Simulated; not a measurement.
# SOF₂: geometry and frequencies at several levels, part 1 of 2

The task, for SOF₂: geometry and frequencies at several levels.

Method: the levels named in each step.

**Experimental background.**

Rotational spectroscopy of the gas gives, in the A-reduction, $A = 8614.8$ MHz, $B = 8356.95$ MHz and $C = 4952.94$ MHz, as compiled in a reference work [4]. These constants include vibrational averaging, which usually leaves them a few tenths of a percent below those of the static equilibrium structure. That difference far exceeds the last digits quoted, so a calculation without vibrational corrections should not be judged by them.

The molecule is pyramidal, with sulfur at the apex. Compiled bond lengths are $141.2$ pm for S–O [1] and $1.585 \pm 0.005$ Å for S–F [2]. The F–S–O angle is $106.8^\circ$ [1] and the F–S–F angle $92.8 \pm 1^\circ$ [2]. A rigid molecule built from these four values, with the most abundant isotopes, reproduces the three rotational constants to roughly $0.1\,\%$. This shows that the figures are mutually consistent, but not that they are independent.

The total dipole moment is $1.63$ D, also a compiled value [3]. By symmetry it lies in the mirror plane that contains the S–O bond.

The F 1s binding energy depends most on an outside calibration. Gas-phase photoelectron spectroscopy with Mg K$\alpha$ radiation puts it at $693.6$ eV, on a scale where F 1s of CHF$_3$ lies at $694.4$ eV [5]. Any revision of that reference moves the value equally. A Hartree–Fock orbital energy omits the relaxation around the core hole and so overestimates the binding energy.

Sources

[1] a printed reference work, on bond angles and electron pair repulsion in molecules
[2] a printed reference work, on bond lengths and angles of inorganic molecules
[3] a printed reference work, on dielectric and dipole properties of inorganic substances
[4] a printed reference work, on rotational and centrifugal distortion constants of asymmetric rotors
[5] a printed reference work, on fluorine core-level binding energies from photoelectron spectroscopy

Compared below:

From a printed reference work, monograph, for the gas of F2OS: rotational constant 8614.8 MHz.

A printed reference work, data compilation reports, for the gas of F2OS: dipole moment 1.63 D.

The runs below are set against these values where they give the same quantity.

## (1) The system as given

Bond lengths: O1–S2 1.410 Å, S2–F3 1.669 Å, S2–F4 1.669 Å. Angles: O1–S2–F3 107.0°, O1–S2–F4 107.0°, F3–S2–F4 91.9°.

As a file:

```xyz
4

O     1.3898   -0.1553   -0.3440
S     0.2116   -0.0102    0.4167
F    -0.6390    1.2667   -0.2406
F    -0.8885   -1.1187   -0.1729
```

## (2) A rough first relaxation, PBE-D4/def2-SVP

input.yaml reads:

```yaml
crystal:
  periodic: [false, false, false]
  atoms:
    - { symbol: O, position_ang: [1.38975, -0.15527, -0.34399] }
    - { symbol: S, position_ang: [0.21162, -0.01023, 0.41666] }
    - { symbol: F, position_ang: [-0.63901, 1.26673, -0.24062] }
    - { symbol: F, position_ang: [-0.88853, -1.11868, -0.17292] }
basis:
  gaussian: { orbitals: def2-SVP }
hamiltonian:
  xc: pbe
  dispersion: d4
relax:
  f_tol: 0.03
  max_steps: 200
```

The run is started by

```console
$ dft run input.yaml --threads 2 --pin off --max-ram 5120MiB --backend cpu --events-out ev --progress --plain --runs-dir out
```

What it wrote, cut to the lines that bear on the results:

```text
Warning: RAYON_NUM_THREADS=2 ignored (pool sized by the plan → 2); use --threads N
[...]
Functional definition: PBE
[...]
644 factors; their error is unknown
[...]
mean field -18293.96609815 eV, -672.2908540116 hartree, gradient 1.9e-5 eV, S^2 0.000000; 0 other end points of the search recorded, 0 dependent functions left out
[...]
reference -18293.96610885 eV, -672.2908544045 hartree; 21, 21 occupied and 39, 39 virtual orbitals, 644 factors
relax step   1: F+E_penalty+E_count = -18294.02908180 eV  Δ(F+E_penalty+E_count) = +0.000e0 eV  max|allowed force component| = 3.551e0 eV/Å  Δτ_max = 0.0000 Å  (25 SCF iters, accepted)
[...]
relax step   3: F+E_penalty+E_count = -18294.12247109 eV  Δ(F+E_penalty+E_count) = -2.431e-2 eV  max|allowed force component| = 2.247e-1 eV/Å  Δτ_max = 0.0130 Å  (25 SCF iters, accepted)
[...]
relax step   4: F+E_penalty+E_count = -18294.12301381 eV  Δ(F+E_penalty+E_count) = -5.427e-4 eV  max|allowed force component| = 1.927e-2 eV/Å  Δτ_max = 0.0025 Å  (25 SCF iters, accepted)
644 factors; their error is unknown
[...]
mean field -18294.06017500 eV, -672.2943112718 hartree, gradient 2.9e-5 eV, S^2 0.000000; 1 other end points of the search recorded, 0 dependent functions left out
[...]
reference -18294.06018576 eV, -672.2943116674 hartree; 21, 21 occupied and 39, 39 virtual orbitals, 644 factors
Total energy: -18294.12302458 eV, -672.2966209512 hartree
Atom 0 at     1.416389    -0.158251    -0.353027 Å, force    -0.008146     0.000794    -0.006454 eV/Å
Atom 1 at     0.185447    -0.007565     0.416815 Å, force    -0.019269     0.001874     0.003565 eV/Å
Atom 2 at    -0.639025     1.268713    -0.236254 Å, force     0.012225    -0.015671     0.001781 eV/Å
Atom 3 at    -0.888981    -1.120348    -0.168404 Å, force     0.015190     0.013004     0.001108 eV/Å
Dipole moment:    -0.040745     0.014155     0.347676 e Å
```

It took 3.1 s on 2 threads of Arm Neoverse V1, shared host; peak memory 0.11 GiB.

Step by step:

```
step  energy from step 1 (eV)  largest force component (eV/Å)
   1                   0.0000                          3.5515
   2                  -0.0691                          1.7793
   3                  -0.0934                          0.2247
   4                  -0.0939                          0.0193
```

Step 1 is the start.

Before: Bond lengths: O1–S2 1.410 Å, S2–F3 1.669 Å, S2–F4 1.669 Å. Angles: O1–S2–F3 107.0°, O1–S2–F4 107.0°, F3–S2–F4 91.9°.

After: Bond lengths: O1–S2 1.460 Å, S2–F3 1.654 Å, S2–F4 1.654 Å. Angles: O1–S2–F3 107.0°, O1–S2–F4 107.0°, F3–S2–F4 93.2°.

## (3) Relaxation, HF/STO-3G

input.yaml reads:

```yaml
crystal:
  periodic: [false, false, false]
  atoms:
    - { symbol: O, position_ang: [1.41638946, -0.15825053, -0.35302705] }
    - { symbol: S, position_ang: [0.18544694, -0.00756518, 0.41681463] }
    - { symbol: F, position_ang: [-0.63902544, 1.26871337, -0.236254] }
    - { symbol: F, position_ang: [-0.88898096, -1.12034765, -0.16840357] }
basis:
  gaussian: { orbitals: STO-3G }
hamiltonian:
  xc: hf
relax:
  f_tol: 0.002
  max_steps: 150
```

The run is started by

```console
$ dft run input.yaml --threads 2 --pin off --max-ram 5120MiB --backend cpu --events-out ev --progress --plain --runs-dir out
```

What it wrote, cut to the lines that bear on the results:

```text
Warning: RAYON_NUM_THREADS=2 ignored (pool sized by the plan → 2); use --threads N
[...]
Functional definition: HF
[...]
342 factors; integrals over basis functions are off by at most 3.2e-6 eV
[...]
mean field -18037.41186521 eV, -662.8626598497 hartree, gradient 5.0e-5 eV, S^2 0.000000; 0 other end points of the search recorded, 0 dependent functions left out
[...]
reference -18037.41186521 eV, -662.8626598497 hartree; 21, 21 occupied and 3, 3 virtual orbitals, 342 factors
relax step   1: F+E_penalty+E_count = -18037.41186521 eV  Δ(F+E_penalty+E_count) = +0.000e0 eV  max|allowed force component| = 6.234e0 eV/Å  Δτ_max = 0.0000 Å  (32 SCF iters, accepted)
[...]
relax step   3: F+E_penalty+E_count = -18038.00277763 eV  Δ(F+E_penalty+E_count) = -1.945e-1 eV  max|allowed force component| = 1.488e0 eV/Å  Δτ_max = 0.0421 Å  (36 SCF iters, accepted)
[...]
relax step   9: F+E_penalty+E_count = -18038.05182879 eV  Δ(F+E_penalty+E_count) = -5.260e-7 eV  max|allowed force component| = 2.090e-4 eV/Å  Δτ_max = 0.0002 Å  (30 SCF iters, accepted)
342 factors; integrals over basis functions are off by at most 2.9e-6 eV
mean field -18038.05182879 eV, -662.8861780774 hartree, gradient 7.9e-6 eV, S^2 0.000000; 1 other end points of the search recorded, 0 dependent functions left out
[...]
reference -18038.05182879 eV, -662.8861780774 hartree; 21, 21 occupied and 3, 3 virtual orbitals, 342 factors
Total energy: -18038.05182879 eV, -662.8861780774 hartree
Atom 0 at     1.487451    -0.167561    -0.419499 Å, force    -0.000008     0.000000    -0.000019 eV/Å
Atom 1 at     0.119350     0.001841     0.504847 Å, force     0.000192    -0.000014     0.000209 eV/Å
Atom 2 at    -0.642647     1.257699    -0.246727 Å, force    -0.000081     0.000107    -0.000098 eV/Å
Atom 3 at    -0.890324    -1.109429    -0.179491 Å, force    -0.000102    -0.000094    -0.000092 eV/Å
Dipole moment:    -0.353365     0.048864     0.418641 e Å
```

It took 2.1 s on 2 threads of Arm Neoverse V1, shared host; peak memory 0.086 GiB.

Relaxation path:

```
step  E - E(step 1) (eV)  largest force component (eV/Å)
   1              0.0000                          6.2340
   2             -0.3965                          3.4405
   3             -0.5909                          1.4877
   4             -0.6334                          0.5525
   5             -0.6397                          0.0825
   6             -0.6400                          0.0119
   7             -0.6400                          0.0087
   8             -0.6400                          0.0035
   9             -0.6400                          0.0002
```

Step 1 is the start.

Before: Bond lengths: O1–S2 1.460 Å, S2–F3 1.654 Å, S2–F4 1.654 Å. Angles: O1–S2–F3 107.0°, O1–S2–F4 107.0°, F3–S2–F4 93.2°.

After: Bond lengths: O1–S2 1.660 Å, S2–F3 1.650 Å, S2–F4 1.650 Å. Angles: O1–S2–F3 101.8°, O1–S2–F4 101.8°, F3–S2–F4 92.4°.

## (4) Frequencies, HF/STO-3G

input.yaml reads:

```yaml
crystal:
  periodic: [false, false, false]
  atoms:
    - { symbol: O, position_ang: [1.48745076, -0.16756089, -0.41949859] }
    - { symbol: S, position_ang: [0.11934986, 0.00184107, 0.50484688] }
    - { symbol: F, position_ang: [-0.6426468, 1.25769876, -0.24672696] }
    - { symbol: F, position_ang: [-0.89032382, -1.10942892, -0.17949132] }
basis:
  gaussian: { orbitals: STO-3G }
hamiltonian:
  xc: hf
phonons: {}
```

The run is started by

```console
$ dft run input.yaml --threads 2 --pin off --max-ram 5120MiB --backend cpu --events-out ev --progress --plain --runs-dir out
```

What it wrote, cut to the lines that bear on the results:

```text
Warning: RAYON_NUM_THREADS=2 ignored (pool sized by the plan → 2); use --threads N
[...]
Functional definition: HF
[...]
339 factors; integrals over basis functions are off by at most 3.1e-6 eV
[...]
mean field -18038.05182098 eV, -662.8861777902 hartree, gradient 7.2e-5 eV, S^2 0.000000; 0 other end points of the search recorded, 0 dependent functions left out
[...]
reference -18038.05182098 eV, -662.8861777902 hartree; 21, 21 occupied and 3, 3 virtual orbitals, 339 factors
[...]
339 factors; integrals over basis functions are off by at most 3.1e-6 eV
[...]
mean field -18038.05178328 eV, -662.8861764049 hartree, gradient 1.9e-6 eV, S^2 0.000000; 0 other end points of the search recorded, 0 dependent functions left out
[...]
reference -18038.05178328 eV, -662.8861764049 hartree; 21, 21 occupied and 3, 3 virtual orbitals, 339 factors
[...]
339 factors; integrals over basis functions are off by at most 3.1e-6 eV
[...]
reference -18038.05178992 eV, -662.8861766490 hartree; 21, 21 occupied and 3, 3 virtual orbitals, 339 factors
[...]
339 factors; integrals over basis functions are off by at most 3.1e-6 eV
mean field -18038.05179038 eV, -662.8861766658 hartree, gradient 1.9e-6 eV, S^2 0.000000; 0 other end points of the search recorded, 0 dependent functions left out
[...]
reference -18038.05179038 eV, -662.8861766658 hartree; 21, 21 occupied and 3, 3 virtual orbitals, 339 factors
Total energy: -18038.05182098 eV, -662.8861777902 hartree
Atom 0 at     1.487451    -0.167561    -0.419499 Å, force    -0.000002    -0.000000    -0.000012 eV/Å
Atom 1 at     0.119350     0.001841     0.504847 Å, force     0.000190    -0.000014     0.000197 eV/Å
Atom 2 at    -0.642647     1.257699    -0.246727 Å, force    -0.000083     0.000114    -0.000096 eV/Å
Atom 3 at    -0.890324    -1.109429    -0.179491 Å, force    -0.000105    -0.000099    -0.000089 eV/Å
Dipole moment:    -0.353365     0.048864     0.418641 e Å
Vibrations: 277.91 320.76 387.31 616.57 969.00 980.37 cm⁻¹, zero-point energy 0.220191 eV
```

Run time: 1.9 s. Hardware: 2 threads of Arm Neoverse V1, shared host; peak memory 0.071 GiB.

Harmonic frequencies (cm⁻¹; negative: imaginary): 278, 321, 387, 617, 969, 980.

## (5) Relaxation, HF/6-31G*

input.yaml reads:

```yaml
crystal:
  periodic: [false, false, false]
  atoms:
    - { symbol: O, position_ang: [1.41638946, -0.15825053, -0.35302705] }
    - { symbol: S, position_ang: [0.18544694, -0.00756518, 0.41681463] }
    - { symbol: F, position_ang: [-0.63902544, 1.26871337, -0.236254] }
    - { symbol: F, position_ang: [-0.88898096, -1.12034765, -0.16840357] }
basis:
  gaussian: { orbitals: "6-31G*" }
hamiltonian:
  xc: hf
relax:
  f_tol: 0.002
  max_steps: 150
```

The run is started by

```console
$ dft run input.yaml --threads 2 --pin off --max-ram 5120MiB --backend cpu --events-out ev --progress --plain --runs-dir out
```

What it wrote, cut to the lines that bear on the results:

```text
Warning: RAYON_NUM_THREADS=2 ignored (pool sized by the plan → 2); use --threads N
[...]
Functional definition: HF
[...]
589 factors; integrals over basis functions are off by at most 8.9e-5 eV
[...]
mean field -18263.48355481 eV, -671.1706412056 hartree, gradient 2.6e-5 eV, S^2 0.000000; 0 other end points of the search recorded, 0 dependent functions left out
[...]
reference -18263.48355481 eV, -671.1706412056 hartree; 21, 21 occupied and 43, 43 virtual orbitals, 589 factors
relax step   1: F+E_penalty+E_count = -18263.48355481 eV  Δ(F+E_penalty+E_count) = +0.000e0 eV  max|allowed force component| = 3.770e0 eV/Å  Δτ_max = 0.0000 Å  (38 SCF iters, accepted)
[...]
relax step   5: F+E_penalty+E_count = -18263.83391947 eV  Δ(F+E_penalty+E_count) = -1.280e-3 eV  max|allowed force component| = 1.510e-2 eV/Å  Δτ_max = 0.0061 Å  (27 SCF iters, accepted)
[...]
relax step   6: F+E_penalty+E_count = -18263.83392757 eV  Δ(F+E_penalty+E_count) = -8.103e-6 eV  max|allowed force component| = 6.048e-4 eV/Å  Δτ_max = 0.0005 Å  (22 SCF iters, accepted)
589 factors; integrals over basis functions are off by at most 1.3e-4 eV
mean field -18263.83392757 eV, -671.1835171670 hartree, gradient 8.0e-5 eV, S^2 0.000000; 1 other end points of the search recorded, 0 dependent functions left out
[...]
reference -18263.83392757 eV, -671.1835171670 hartree; 21, 21 occupied and 43, 43 virtual orbitals, 589 factors
Total energy: -18263.83392757 eV, -671.1835171670 hartree
Atom 0 at     1.360915    -0.152209    -0.345171 Å, force     0.000157    -0.000018     0.000354 eV/Å
Atom 1 at     0.173987    -0.006834     0.400732 Å, force     0.000605    -0.000061    -0.000437 eV/Å
Atom 2 at    -0.612575     1.198182    -0.230237 Å, force    -0.000405    -0.000141     0.000052 eV/Å
Atom 3 at    -0.848497    -1.056589    -0.166194 Å, force    -0.000357     0.000221     0.000032 eV/Å
Dipole moment:    -0.166048     0.029580     0.429785 e Å
```

Run time: 3 s. Hardware: 2 threads of Arm Neoverse V1, shared host; peak memory 0.1 GiB.

The steps of the relaxation:

| step | E - E(step 1) (eV) | largest force component (eV/Å) |
| --- | --- | --- |
| 1 | 0.0000 | 3.7703 |
| 2 | -0.2505 | 2.2310 |
| 3 | -0.3136 | 1.3879 |
| 4 | -0.3491 | 0.1517 |
| 5 | -0.3504 | 0.0151 |
| 6 | -0.3504 | 0.0006 |

Step 1 is the start.

Before: Bond lengths: O1–S2 1.460 Å, S2–F3 1.654 Å, S2–F4 1.654 Å. Angles: O1–S2–F3 107.0°, O1–S2–F4 107.0°, F3–S2–F4 93.2°.

After: Bond lengths: O1–S2 1.409 Å, S2–F3 1.571 Å, S2–F4 1.571 Å. Angles: O1–S2–F3 106.7°, O1–S2–F4 106.7°, F3–S2–F4 92.4°.

## (6) Frequencies, HF/6-31G*

input.yaml reads:

```yaml
crystal:
  periodic: [false, false, false]
  atoms:
    - { symbol: O, position_ang: [1.36091531, -0.1522089, -0.34517145] }
    - { symbol: S, position_ang: [0.17398678, -0.00683372, 0.40073241] }
    - { symbol: F, position_ang: [-0.61257509, 1.19818184, -0.23023734] }
    - { symbol: F, position_ang: [-0.848497, -1.05658922, -0.16619362] }
basis:
  gaussian: { orbitals: "6-31G*" }
hamiltonian:
  xc: hf
phonons: {}
```

The run is started by

```console
$ dft run input.yaml --threads 2 --pin off --max-ram 5120MiB --backend cpu --events-out ev --progress --plain --runs-dir out
```

What it wrote, cut to the lines that bear on the results:

```text
Warning: RAYON_NUM_THREADS=2 ignored (pool sized by the plan → 2); use --threads N
[...]
Functional definition: HF
[...]
588 factors; integrals over basis functions are off by at most 1.3e-4 eV
[...]
mean field -18263.83392598 eV, -671.1835171085 hartree, gradient 1.4e-5 eV, S^2 0.000000; 0 other end points of the search recorded, 0 dependent functions left out
[...]
reference -18263.83392598 eV, -671.1835171085 hartree; 21, 21 occupied and 43, 43 virtual orbitals, 588 factors
[...]
588 factors; integrals over basis functions are off by at most 1.3e-4 eV
[...]
mean field -18263.83373024 eV, -671.1835099152 hartree, gradient 7.0e-6 eV, S^2 0.000000; 0 other end points of the search recorded, 0 dependent functions left out
[...]
reference -18263.83373024 eV, -671.1835099152 hartree; 21, 21 occupied and 43, 43 virtual orbitals, 588 factors
[...]
588 factors; integrals over basis functions are off by at most 1.3e-4 eV
[...]
reference -18263.83389859 eV, -671.1835161018 hartree; 21, 21 occupied and 43, 43 virtual orbitals, 588 factors
[...]
588 factors; integrals over basis functions are off by at most 1.3e-4 eV
[...]
mean field -18263.83389831 eV, -671.1835160918 hartree, gradient 2.7e-6 eV, S^2 0.000000; 0 other end points of the search recorded, 0 dependent functions left out
[...]
reference -18263.83389831 eV, -671.1835160918 hartree; 21, 21 occupied and 43, 43 virtual orbitals, 588 factors
Total energy: -18263.83392598 eV, -671.1835171085 hartree
Atom 0 at     1.360915    -0.152209    -0.345171 Å, force     0.000154    -0.000006     0.000350 eV/Å
Atom 1 at     0.173987    -0.006834     0.400732 Å, force     0.000605    -0.000076    -0.000433 eV/Å
Atom 2 at    -0.612575     1.198182    -0.230237 Å, force    -0.000399    -0.000145     0.000047 eV/Å
Atom 3 at    -0.848497    -1.056589    -0.166194 Å, force    -0.000360     0.000227     0.000036 eV/Å
Dipole moment:    -0.166048     0.029581     0.429784 e Å
Vibrations: 417.21 425.14 588.67 888.90 939.84 1462.11 cm⁻¹, zero-point energy 0.292719 eV
```

Wall time 4.7 s (2 threads of Arm Neoverse V1, shared host); peak memory 0.1 GiB.

Harmonic frequencies (cm⁻¹; negative: imaginary): 417, 425, 589, 889, 940, 1462.

## (7) Relaxation, LDA/def2-SVP

input.yaml reads:

```yaml
crystal:
  periodic: [false, false, false]
  atoms:
    - { symbol: O, position_ang: [1.41638946, -0.15825053, -0.35302705] }
    - { symbol: S, position_ang: [0.18544694, -0.00756518, 0.41681463] }
    - { symbol: F, position_ang: [-0.63902544, 1.26871337, -0.236254] }
    - { symbol: F, position_ang: [-0.88898096, -1.12034765, -0.16840357] }
basis:
  gaussian: { orbitals: def2-SVP }
hamiltonian:
  xc: lda
relax:
  f_tol: 0.002
  max_steps: 150
```

The run is started by

```console
$ dft run input.yaml --threads 2 --pin off --max-ram 5120MiB --backend cpu --events-out ev --progress --plain --runs-dir out
```

What it wrote, cut to the lines that bear on the results:

```text
Warning: RAYON_NUM_THREADS=2 ignored (pool sized by the plan → 2); use --threads N
[...]
Functional definition: SPW92
[...]
644 factors; their error is unknown
[...]
mean field -18219.79762390 eV, -669.5652128559 hartree, gradient 6.1e-5 eV, S^2 0.000000; 0 other end points of the search recorded, 0 dependent functions left out
[...]
reference -18219.79763402 eV, -669.5652132277 hartree; 21, 21 occupied and 39, 39 virtual orbitals, 644 factors
relax step   1: F+E_penalty+E_count = -18219.79762390 eV  Δ(F+E_penalty+E_count) = +0.000e0 eV  max|allowed force component| = 8.310e-1 eV/Å  Δτ_max = 0.0000 Å  (25 SCF iters, accepted)
[...]
relax step   4: F+E_penalty+E_count = -18219.82573139 eV  Δ(F+E_penalty+E_count) = -5.737e-5 eV  max|allowed force component| = 3.639e-3 eV/Å  Δτ_max = 0.0012 Å  (18 SCF iters, accepted)
[...]
relax step   5: F+E_penalty+E_count = -18219.82573301 eV  Δ(F+E_penalty+E_count) = -1.623e-6 eV  max|allowed force component| = 7.714e-4 eV/Å  Δτ_max = 0.0003 Å  (18 SCF iters, accepted)
644 factors; their error is unknown
mean field -18219.82573301 eV, -669.5662458466 hartree, gradient 1.1e-5 eV, S^2 0.000000; 1 other end points of the search recorded, 0 dependent functions left out
[...]
reference -18219.82574311 eV, -669.5662462178 hartree; 21, 21 occupied and 39, 39 virtual orbitals, 644 factors
Total energy: -18219.82574311 eV, -669.5662462178 hartree
Atom 0 at     1.398303    -0.156342    -0.352913 Å, force    -0.000771     0.000100     0.000511 eV/Å
Atom 1 at     0.179837    -0.007018     0.415754 Å, force     0.000451    -0.000077    -0.000754 eV/Å
Atom 2 at    -0.629792     1.242418    -0.235072 Å, force     0.000191     0.000273     0.000111 eV/Å
Atom 3 at    -0.874517    -1.096508    -0.168639 Å, force     0.000130    -0.000296     0.000133 eV/Å
Dipole moment:    -0.070253     0.017016     0.340255 e Å
```

It took 2.5 s on 2 threads of Arm Neoverse V1, shared host; peak memory 0.11 GiB.

Relaxation path:

| step | energy from step 1 (eV) | largest force component (eV/Å) |
| --- | --- | --- |
| 1 | 0.0000 | 0.8310 |
| 2 | -0.0171 | 0.5274 |
| 3 | -0.0281 | 0.0442 |
| 4 | -0.0281 | 0.0036 |
| 5 | -0.0281 | 0.0008 |

Step 1 is the start.

Before: Bond lengths: O1–S2 1.460 Å, S2–F3 1.654 Å, S2–F4 1.654 Å. Angles: O1–S2–F3 107.0°, O1–S2–F4 107.0°, F3–S2–F4 93.2°.

After: Bond lengths: O1–S2 1.448 Å, S2–F3 1.625 Å, S2–F4 1.625 Å. Angles: O1–S2–F3 106.6°, O1–S2–F4 106.6°, F3–S2–F4 92.8°.

(Continued in part 2 of 2.)
